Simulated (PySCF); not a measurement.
**H2Se (hydrogen selenide): CCSD(T)/SBKJC (core potential)**

What is the vertical ionisation energy of H2Se (hydrogen selenide) at CCSD(T)/SBKJC (core potential)? Input form: a Python script.

The calculation is run with PySCF 2.14.0.

9 further runs of the same task are left out: 9 set aside as unsound or not needed.

**Experimental background.**

All values here are for gaseous H₂Se and are taken from reference works.

Infrared spectroscopy gives the three fundamentals of the ground state, X ¹A₁: the symmetric stretch ν₁ at 2344.5 cm⁻¹, the bend ν₂ at 1034.2 cm⁻¹ and the antisymmetric stretch ν₃ at 2357.8 cm⁻¹ [1]. The two stretches are thus only 13.3 cm⁻¹ apart. These are observed transitions, not harmonic wavenumbers. Anharmonicity places the stretches roughly 90 cm⁻¹, and the bend roughly 20 cm⁻¹, below the harmonic values that a static calculation yields.

Infrared and microwave spectroscopy together give the ground-state rotational constants A₀ = 8.1703 cm⁻¹, B₀ = 7.7272 cm⁻¹ and C₀ = 3.9013 cm⁻¹ [1]. They are averaged over the zero-point vibration, which makes C₀ slightly smaller than the constant of the equilibrium geometry. The same techniques give a ground-state H–Se–H angle of 91° [1].

Other compiled structural data agree closely with this angle, at 91.0° [3] and 90.6° [5]. The Se–H bond length is listed as 1.46 Å [3] and as 1.47 Å [4]; the longer figure is an old one, and the usual length is 1.46 Å. The compiled angles and lengths describe the geometry well enough for a general check, but they are not a fine test of a calculated structure.

Ultraviolet absorption shows a diffuse A–X band with its maximum at 1970 Å [1], or about 6.3 eV. This is the position of greatest absorption, not the origin of the electronic transition. Rydberg series in the ultraviolet converge to a first ionisation potential of 9.881 eV [1]. Another compiled value for the first ionisation energy is 9.892 ± 0.005 eV [2], higher by 0.011 eV, or about twice the quoted uncertainty.

For the electric dipole moment, a compiled value of 0.4 D [3] is old and coarse. It is well below the usual value of about 0.63 D and is a poor reference for a calculated moment.

Sources

[1] a printed reference work, on molecular constants of electronic states of triatomic hydrides
[2] a printed reference work, on ionisation energies of gas-phase atoms and small molecules
[3] a printed reference work, on dipole moments and bond data of small molecules
[4] a printed reference work, on XH stretching frequencies of simple hydrides
[5] a printed reference work, on bond lengths and angles of gas-phase molecules

The runs below aren't set against these values.

## (1) The system as given

H2Se has 3 atoms, charge 0, and is taken as a singlet. As SMILES, `[SeH2]`. The shape is that of a PBE0-D4/def2-TZVP optimisation.

Bond lengths: Se1–H2 1.467 Å, Se1–H3 1.467 Å. Angles: H2–Se1–H3 91.2°.

## (2) A single-point energy at CCSD(T)/SBKJC (core potential)

File calc.py:

```python
# [SeH2]
from pyscf import gto, scf, cc

mol = gto.M(
    atom=[
    ('Se', (0.560660, -0.274700, 0.280190)),
    ('H', (0.045430, 1.091880, 0.143880)),
    ('H', (-0.606090, -0.817190, -0.424060)),
],
    spin=0,
    charge=0,
    ecp={'Se': 'sbkjc'},
    basis='sbkjc',
    verbose=4,
    max_memory=1860,
)

calc0 = scf.RHF(mol)
calc0.conv_tol = 1e-10
calc0.kernel()
if not calc0.converged:
    calc0 = calc0.newton().run(calc0.mo_coeff, calc0.mo_occ)

mycc = cc.CCSD(calc0)
mycc.kernel()
e_t = mycc.ccsd_t()
energy = mycc.e_tot + e_t
print(f'total energy: {energy:.8f} hartree')
```

On the command line:

```bash
$ OMP_NUM_THREADS=1 python calc.py
```

What it wrote:

```text
PySCF version 2.14.0

[INPUT] num. atoms = 3
[INPUT] num. electrons = 8
[INPUT] charge = 0
[INPUT] spin (= nelec alpha-beta = 2S) = 0
[INPUT] symmetry False subgroup None
[INPUT] Mole.unit = angstrom
[INPUT] Symbol           X                Y                Z      unit          X                Y                Z       unit  Magmom
[INPUT]  1 Se     0.560660000000  -0.274700000000   0.280190000000 AA    1.059493848999  -0.519107766418   0.529482362842 Bohr   0.0
[INPUT]  2 H      0.045430000000   1.091880000000   0.143880000000 AA    0.085850257839   2.063354160890   0.271893794802 Bohr   0.0
[INPUT]  3 H     -0.606090000000  -0.817190000000  -0.424060000000 AA   -1.145344106838  -1.544265291733  -0.801357260383 Bohr   0.0

nuclear repulsion = 4.58168080063978
number of shells = 8
number of NR pGTOs = 26
number of NR cGTOs = 12
basis = sbkjc
ecp = {'Se': 'sbkjc'}

******** <class 'pyscf.scf.hf.RHF'> ********
method = RHF
initial guess = minao
damping factor = 0
level_shift factor = 0
DIIS = <class 'pyscf.scf.diis.CDIIS'>
diis_start_cycle = 1
diis_space = 8
diis_damp = 0
SCF conv_tol = 1e-10
SCF conv_tol_grad = None
SCF max_cycles = 50
direct_scf = True
direct_scf_tol = 1e-13
Set gradient conv threshold to 1e-05
Initial guess from minao.
init E= -9.68651164866609
  HOMO = -0.18825784886622  LUMO = 0.147276161851275  gap/eV = 9.13035
cycle= 1 E= -10.2564987275603  delta_E= -0.57  |g|= 0.122  |ddm|= 1.84
  HOMO = -0.36125900525082  LUMO = 0.135247657677675  gap/eV = 13.51063
cycle= 2 E= -10.2655107120809  delta_E= -0.00901  |g|= 0.0189  |ddm|= 0.254
  HOMO = -0.362447298291937  LUMO = 0.141934101510468  gap/eV = 13.72492
cycle= 3 E= -10.265801053173  delta_E= -0.00029  |g|= 0.00401  |ddm|= 0.0605
  HOMO = -0.360493884539927  LUMO = 0.143469544274269  gap/eV = 13.71354
cycle= 4 E= -10.2658141445449  delta_E= -1.31e-05  |g|= 0.000829  |ddm|= 0.0119
  HOMO = -0.36101023064633  LUMO = 0.143301881141491  gap/eV = 13.72303
cycle= 5 E= -10.2658147137103  delta_E= -5.69e-07  |g|= 0.000128  |ddm|= 0.00269
  HOMO = -0.360997493475375  LUMO = 0.143326586258293  gap/eV = 13.72336
cycle= 6 E= -10.2658147289559  delta_E= -1.52e-08  |g|= 1.27e-05  |ddm|= 0.000533
  HOMO = -0.36099825850288  LUMO = 0.143324394832847  gap/eV = 13.72332
cycle= 7 E= -10.2658147290824  delta_E= -1.27e-10  |g|= 5.37e-07  |ddm|= 5.1e-05
  HOMO = -0.360998152171426  LUMO = 0.143324699728488  gap/eV = 13.72332
cycle= 8 E= -10.2658147290827  delta_E= -2.47e-13  |g|= 1.04e-07  |ddm|= 2.09e-06
  HOMO = -0.360998175937844  LUMO = 0.143324641690943  gap/eV = 13.72332
Extra cycle  E= -10.2658147290827  delta_E= 5.33e-15  |g|= 3.36e-08  |ddm|= 3.43e-07
converged SCF energy = -10.2658147290827

******** <class 'pyscf.cc.ccsd.CCSD'> ********
CC2 = 0
CCSD nocc = 4, nmo = 12
max_cycle = 50
direct = 0
conv_tol = 1e-07
conv_tol_normt = 1e-05
diis_space = 6
diis_start_cycle = 0
diis_start_energy_diff = 1e+09
Init t2, MP2 energy = -10.3103643384902  E_corr(MP2) -0.0445496094075028
Init E_corr(CCSD) = -0.0445496094075036
cycle = 1  E_corr(CCSD) = -0.0547324970195264  dE = -0.0101828876  norm(t1,t2) = 0.0358917
cycle = 2  E_corr(CCSD) = -0.0579642714164201  dE = -0.0032317744  norm(t1,t2) = 0.0137265
cycle = 3  E_corr(CCSD) = -0.0599210261391142  dE = -0.00195675472  norm(t1,t2) = 0.00587982
cycle = 4  E_corr(CCSD) = -0.0599278151577943  dE = -6.78901868e-06  norm(t1,t2) = 0.00088337
cycle = 5  E_corr(CCSD) = -0.0599264350178962  dE = 1.3801399e-06  norm(t1,t2) = 0.000164349
cycle = 6  E_corr(CCSD) = -0.0599261777084733  dE = 2.57309423e-07  norm(t1,t2) = 2.15853e-05
cycle = 7  E_corr(CCSD) = -0.0599260715545782  dE = 1.06153895e-07  norm(t1,t2) = 5.77537e-06
cycle = 8  E_corr(CCSD) = -0.0599261620942739  dE = -9.05396957e-08  norm(t1,t2) = 1.04753e-06
CCSD converged
E(CCSD) = -10.32574089117696  E_corr = -0.05992616209427387
CCSD(T) correction = -0.000408327003824575
total energy: -10.32614922 hartree
```

It took 0.46 s on 1 thread of AMD EPYC 9R45 (Zen 5), shared host; peak memory 0.12 GiB.

## (3) The doublet cation

File input.py:

```python
from pyscf import gto, cc

molecule = gto.Mole()
molecule.atom = 'Se 0.560660 -0.274700 0.280190; H 0.045430 1.091880 0.143880; H -0.606090 -0.817190 -0.424060'
molecule.basis = 'sbkjc'
molecule.verbose = 3
molecule.max_memory = 1860
molecule.ecp = {'Se': 'sbkjc'}
molecule.charge = 1
molecule.spin = 1
molecule.build()

calc0 = molecule.UHF()
calc0.conv_tol = 1e-10
calc0.kernel()
if not calc0.converged:
    calc0 = calc0.newton().run(calc0.mo_coeff, calc0.mo_occ)

mycc = cc.CCSD(calc0)
mycc.kernel()
e_t = mycc.ccsd_t()
etot = mycc.e_tot + e_t
print(f'total energy: {etot:.8f} hartree')
```

On the command line:

```bash
$ OMP_NUM_THREADS=1 python input.py
```

What it wrote:

```text
converged SCF energy = -9.9365316552184  <S^2> = 0.75932468  2S+1 = 2.009303
E(UCCSD) = -9.988960597230754  E_corr = -0.05242894201235442
UCCSD(T) correction = -0.00023786383541257
total energy: -9.98919846 hartree
```

Wall time 0.56 s (1 thread of AMD EPYC 9R45 (Zen 5), shared host); peak memory 0.12 GiB.

## (4) Summary of results

At CCSD(T)/SBKJC (core potential):

| quantity | value |
| --- | --- |
| singlet H2Se: total energy | -10.32615 Eh |
| singlet H2Se: dipole moment (Hartree–Fock density) | 1.70 D |
| singlet H2Se: HOMO energy (Hartree–Fock orbitals) | -9.82 eV |
| singlet H2Se: LUMO energy (Hartree–Fock orbitals) | 3.90 eV |
| singlet H2Se: HOMO–LUMO gap (Hartree–Fock orbitals) | 13.72 eV |
| singlet H2Se: correlation energy | -60.3 mEh |
| singlet H2Se: (T) correction | -0.41 mEh |
| singlet H2Se: T1 diagnostic | 0.008 |
| doublet cation: total energy | -9.98920 Eh |
| doublet cation: HOMO energy (Hartree–Fock orbitals) (highest over α and β) | -20.45 eV |
| doublet cation: LUMO energy (Hartree–Fock orbitals) (lowest over α and β) | -8.22 eV |
| doublet cation: correlation energy | -52.7 mEh |
| doublet cation: (T) correction | -0.24 mEh |
| doublet cation: ⟨S²⟩ of the reference determinant | 0.759 |
| doublet cation: T1 diagnostic | 0.009 |
| vertical ionisation energy (to the doublet cation) | 9.169 eV |

**Reading.** The vertical ionisation energy comes to 9.17 eV (211 kcal/mol). The triples (singlet H2Se) make up 0.7 % of the correlation energy. The triples (doublet cation) make up 0.5 % of the correlation energy.
